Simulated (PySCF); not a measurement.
# PF3 (phosphorus trifluoride): BCCD(T)/STO-3G

What is the energy change on altering one bond length of PF3 (phosphorus trifluoride) at BCCD(T)/STO-3G? The job is set up through a Python script.

The calculation is run with PySCF 2.14.0.

13 further runs of the same task are left out: 4 that didn't finish, 9 set aside as unsound or not needed.

**What is known from experiment.**

These values describe the free PF₃ molecule in the gas phase, a pyramidal symmetric top, and all come from reference works. The rotational constant for the axes perpendicular to the symmetry axis (A = B) is 7819.9 MHz, compiled from rotational spectroscopy [5]. Another compilation gives 0.260847 cm⁻¹ [4], which on conversion agrees to about 0.1 MHz.

All four fundamentals appear in two compilations each. The symmetric stretch ν₁ (A₁) is put at 893.2 cm⁻¹ [2] and 892 cm⁻¹ [3], and the symmetric bend ν₂ (A₁) at 486.5 cm⁻¹ [2] and 487 cm⁻¹ [3]. The degenerate stretch ν₃ (E) is put at 858.4 cm⁻¹ [2] and 860 cm⁻¹ [1], and the degenerate bend ν₄ (E) at 345.6 cm⁻¹ [2] and 344 cm⁻¹ [1]. Within each pair the difference is below 2 cm⁻¹. Because these are observed fundamentals, harmonic wavenumbers calculated for the static molecule should lie higher, by roughly 10 cm⁻¹ for the stretches.

The dipole moment is given as 1.03 D [9] and 1.0 D [7]. For the geometry, one work gives a P–F length of 157 pm and an F–P–F angle of 97.7° [6]. Another gives a length of 1.56 Å, from gas electron diffraction or microwave work [8].

The first ionisation energy is 12.30 eV [13]. This matches the vertical energy usually reported for PF₃; the adiabatic energy is lower. The electron affinity is given as −1 eV [13], the negative sign meaning that the anion lies above the neutral molecule and a free electron.

The enthalpy of formation is less settled. The standard value for the gas is given as −958.4 kJ/mol [10], whereas other compilations have about −919 kJ/mol. A value of −944.8 kJ/mol, derived from the reaction of CaF₂ with PCl₃ [12], is 13.6 kJ/mol less negative than the first. An older value for the ideal gas, formed from the elements at 0 K, is −224.0 ± 0.9 kcal/mol [11]. Any comparison must use the same reference form of phosphorus, since red phosphorus lies below white by roughly 18 kJ/mol per mole of atoms.

Three geometric values are doubtful. A P–F length of 1.54 Å [7] is an old value and is short against the usual 1.57 Å. The accompanying F–P–F angle of 104° [7] is also old and is clearly too wide, the usual angle being about 97.8°. An angle of 96.9°, from gas electron diffraction or microwave work [8], is much closer but still slightly low, and later gas-phase work favours the larger angle.

Sources

[1] a printed reference work, on vibrational frequencies and rotational constants of small molecules
[2] a printed reference work, on vibrational frequencies of pyramidal inorganic molecules and ions
[3] a printed reference work, on rotational constants, vibrational frequencies and rotation barriers of molecules
[4] a printed reference work, on rotational constants and geometries of four-atomic molecules
[5] a printed reference work, on rotational energy levels of symmetric rotor molecules
[6] a printed reference work, on bonding and geometry of period 3 fluorides
[7] a printed reference work, on dipole moments and bond data of small molecules
[8] a printed reference work, on shapes of AB3 molecules and bond angles
[9] a printed reference work, on dielectric and dipole properties of inorganic substances
[10] a printed reference work, on standard thermodynamic properties of inorganic substances
[11] a printed reference work, on enthalpies of formation of small gas molecules
[12] a printed reference work, on thermochemistry and electrode potentials of phosphorus compounds
[13] a printed reference work, on absolute electronegativity and hardness of atoms and ligands

This is context; the session makes no direct comparison.

**1. The molecule**

PF3: 4 atoms, total charge 0, spin state singlet. As SMILES, `FP(F)F`. The shape is that of a PBE0-D4/def2-TZVP optimisation.

Bond lengths: F1–P2 1.572 Å, P2–F3 1.572 Å, P2–F4 1.572 Å. Angles: F1–P2–F3 97.6°, F1–P2–F4 97.6°, F3–P2–F4 97.6°.

**2. The energy at BCCD(T)/STO-3G**

The input, input.py:

```python
# FP(F)F
from pyscf import gto, scf, cc
from pyscf.cc.bccd import bccd_kernel_

system = gto.M(
    atom='''
F      0.834400    -0.663200     0.874500
P     -0.297500     0.314600     0.392300
F     -1.061900    -0.696500    -0.536900
F      0.525000     1.045200    -0.730000
''',
    charge=0,
    max_memory=1860,
    basis='sto-3g',
    verbose=3,
)

myscf = scf.RHF(system)
myscf.conv_tol = 1e-10
myscf.kernel()
if not myscf.converged:
    myscf = myscf.newton().run(myscf.mo_coeff, myscf.mo_occ)

mycc = cc.CCSD(myscf, frozen=8).run()
mycc = bccd_kernel_(mycc, diis=True)
e_t = mycc.ccsd_t()
etot = mycc.e_tot + e_t
print('E = %.10f Eh' % etot)
```

Started as:

```sh
$ OMP_NUM_THREADS=1 python input.py
```

Standard output:

```text
converged SCF energy = -631.020713934013
E(CCSD) = -631.1150496790249  E_corr = -0.09433574501142945
BCCD loop starts.

******** <class 'pyscf.cc.ccsd.CCSD'> ********
CC2 = 0
CCSD nocc = 13, nmo = 16
frozen orbitals 8
max_cycle = 50
direct = 0
conv_tol = 1e-07
conv_tol_normt = 1e-05
diis_space = 6
diis_start_cycle = 0
diis_start_energy_diff = 1e+09
Init E_corr(CCSD) = -0.0934263898169832
cycle = 1  E_corr(CCSD) = -0.103775854844154  dE = -0.010349465  norm(t1,t2) = 0.0525225
cycle = 2  E_corr(CCSD) = -0.0991227410654988  dE = 0.00465311378  norm(t1,t2) = 0.0116989
cycle = 3  E_corr(CCSD) = -0.0997434238058599  dE = -0.00062068274  norm(t1,t2) = 0.00699988
cycle = 4  E_corr(CCSD) = -0.0993826253850669  dE = 0.000360798421  norm(t1,t2) = 0.00272539
cycle = 5  E_corr(CCSD) = -0.0994033266180651  dE = -2.0701233e-05  norm(t1,t2) = 0.000513809
cycle = 6  E_corr(CCSD) = -0.0994233672155532  dE = -2.00405975e-05  norm(t1,t2) = 0.000171655
cycle = 7  E_corr(CCSD) = -0.099427497829769  dE = -4.13061422e-06  norm(t1,t2) = 3.38635e-05
cycle = 8  E_corr(CCSD) = -0.0994278528290034  dE = -3.54999234e-07  norm(t1,t2) = 9.94364e-06
cycle = 9  E_corr(CCSD) = -0.0994279299932589  dE = -7.71642555e-08  norm(t1,t2) = 3.88718e-06
CCSD converged
E(CCSD) = -631.113820112558  E_corr = -0.09942792999325888
BCC iter:    0  E:    -631.113820112558  dE:    1.230e-03  |t1|:    6.090e-03

******** <class 'pyscf.cc.ccsd.CCSD'> ********
CC2 = 0
CCSD nocc = 13, nmo = 16
frozen orbitals 8
max_cycle = 50
direct = 0
conv_tol = 1e-07
conv_tol_normt = 1e-05
diis_space = 6
diis_start_cycle = 0
diis_start_energy_diff = 1e+09
Init E_corr(CCSD) = -0.0989344272952788
cycle = 1  E_corr(CCSD) = -0.0981109600885476  dE = 0.000823467207  norm(t1,t2) = 0.00576092
cycle = 2  E_corr(CCSD) = -0.0984692098005645  dE = -0.000358249712  norm(t1,t2) = 0.000993875
cycle = 3  E_corr(CCSD) = -0.0984391563852872  dE = 3.00534153e-05  norm(t1,t2) = 0.000405494
cycle = 4  E_corr(CCSD) = -0.0984772073188063  dE = -3.80509335e-05  norm(t1,t2) = 0.000126466
cycle = 5  E_corr(CCSD) = -0.0984791025344733  dE = -1.89521567e-06  norm(t1,t2) = 1.70635e-05
cycle = 6  E_corr(CCSD) = -0.0984797956210388  dE = -6.93086566e-07  norm(t1,t2) = 7.00301e-06
cycle = 7  E_corr(CCSD) = -0.0984799139097291  dE = -1.1828869e-07  norm(t1,t2) = 2.32792e-06
cycle = 8  E_corr(CCSD) = -0.0984799219257708  dE = -8.01604164e-09  norm(t1,t2) = 5.55455e-07
CCSD converged
E(CCSD) = -631.113898981475  E_corr = -0.09847992192577078
BCC iter:    1  E:    -631.113898981475  dE:   -7.887e-05  |t1|:    4.988e-04

******** <class 'pyscf.cc.ccsd.CCSD'> ********
CC2 = 0
CCSD nocc = 13, nmo = 16
frozen orbitals 8
max_cycle = 50
direct = 0
conv_tol = 1e-07
conv_tol_normt = 1e-05
diis_space = 6
diis_start_cycle = 0
diis_start_energy_diff = 1e+09
Init E_corr(CCSD) = -0.0985185328080267
cycle = 1  E_corr(CCSD) = -0.0985920047154026  dE = -7.34719074e-05  norm(t1,t2) = 0.000447423
cycle = 2  E_corr(CCSD) = -0.0985576667869864  dE = 3.43379284e-05  norm(t1,t2) = 8.04866e-05
cycle = 3  E_corr(CCSD) = -0.0985612497568392  dE = -3.58296985e-06  norm(t1,t2) = 4.23148e-05
cycle = 4  E_corr(CCSD) = -0.0985584323685325  dE = 2.81738831e-06  norm(t1,t2) = 1.31939e-05
cycle = 5  E_corr(CCSD) = -0.0985584632040779  dE = -3.08355455e-08  norm(t1,t2) = 3.20846e-06
CCSD converged
E(CCSD) = -631.1138903874931  E_corr = -0.09855846320407795
BCC iter:    2  E:    -631.113890387493  dE:    8.594e-06  |t1|:    3.335e-06
CCSD(T) correction = -0.00617605300137778
E = -631.1200664405 Eh
```

Wall time 1.1 s (1 thread of Arm Neoverse V1, shared host); peak memory 0.1 GiB.

**3. The distorted shape, same level**

The input, input.py:

```python
from pyscf import gto, cc
from pyscf.cc.bccd import bccd_kernel_

mol = gto.M(
    atom='F 1.739912 -1.445433 1.260256; P -0.297500 0.314600 0.392300; F -1.061900 -0.696500 -0.536900; F 0.525000 1.045200 -0.730000',
    max_memory=1860,
    charge=0,
    spin=0,
    basis='sto-3g',
    verbose=3,
)

calc0 = mol.RHF()
calc0.conv_tol = 1e-10
calc0.kernel()
if not calc0.converged:
    calc0 = calc0.newton().run(calc0.mo_coeff, calc0.mo_occ)

mycc = cc.CCSD(calc0, frozen=8).run()
mycc = bccd_kernel_(mycc, diis=True)
e_t = mycc.ccsd_t()
etot = mycc.e_tot + e_t
print('E = %.10f Eh' % etot)
```

Started as:

```sh
$ OMP_NUM_THREADS=1 python input.py
```

Standard output:

```text
converged SCF energy = -630.75295919958
E(CCSD) = -631.0129677373508  E_corr = -0.2600085377706833
BCCD loop starts.

[... 36 lines left out ...]
CCSD converged
[... 35 lines left out ...]
CCSD converged
[... 24 lines left out ...]
CCSD converged
[... 21 lines left out ...]
CCSD converged
[... 22 lines left out ...]
CCSD converged
[... 18 lines left out ...]
CCSD converged
[... 16 lines left out ...]
CCSD converged
[... 16 lines left out ...]
CCSD converged
[... 16 lines left out ...]
CCSD converged
[... 20 lines left out ...]
CCSD converged
[... 17 lines left out ...]
CCSD converged
[... 3 lines left out ...]
******** <class 'pyscf.cc.ccsd.CCSD'> ********
CC2 = 0
CCSD nocc = 13, nmo = 16
frozen orbitals 8
max_cycle = 50
direct = 0
conv_tol = 1e-07
conv_tol_normt = 1e-05
diis_space = 6
diis_start_cycle = 0
diis_start_energy_diff = 1e+09
Init E_corr(CCSD) = -0.27456802948079
cycle = 1  E_corr(CCSD) = -0.274568032591016  dE = -3.1102268e-09  norm(t1,t2) = 5.11579e-05
cycle = 2  E_corr(CCSD) = -0.274568260109933  dE = -2.27518917e-07  norm(t1,t2) = 3.71385e-06
cycle = 3  E_corr(CCSD) = -0.274568178217543  dE = 8.18923903e-08  norm(t1,t2) = 3.24259e-06
CCSD converged
E(CCSD) = -631.0123135543828  E_corr = -0.274568178217543
BCC iter:   11  E:    -631.012313554383  dE:    5.889e-08  |t1|:    8.722e-06
CCSD(T) correction = -0.0165952801732604
E = -631.0289088346 Eh
```

Run time: 1.8 s. Hardware: 1 thread of Arm Neoverse V1, shared host; peak memory 0.12 GiB.

**4. What came out**

At BCCD(T)/STO-3G, 8 core orbitals frozen:

```
                                                         quantity          value
                                        first shape: total energy  -631.12007 Eh
         first shape: correlation energy (8 core orbitals frozen)      -99.4 mEh
                                      first shape: (T) correction      -6.18 mEh
                                    distorted shape: total energy  -631.02891 Eh
     distorted shape: correlation energy (8 core orbitals frozen)     -275.9 mEh
                                  distorted shape: (T) correction     -16.60 mEh
energy change with the F1–P2 bond stretched from 1.572 to 2.829 Å       2.481 eV
```

In words: With the F1–P2 bond stretched from 1.572 to 2.829 Å the energy rises by 2.48 eV (239 kJ/mol). The first shape isn't relaxed at this level, so the change isn't measured from a minimum. A restricted reference can't describe the breaking bond well at this length. The minimal basis adds a large error of its own. The triples (first shape) make up 6.2 % of the correlation energy. The triples (distorted shape) make up 6.0 % of the correlation energy.
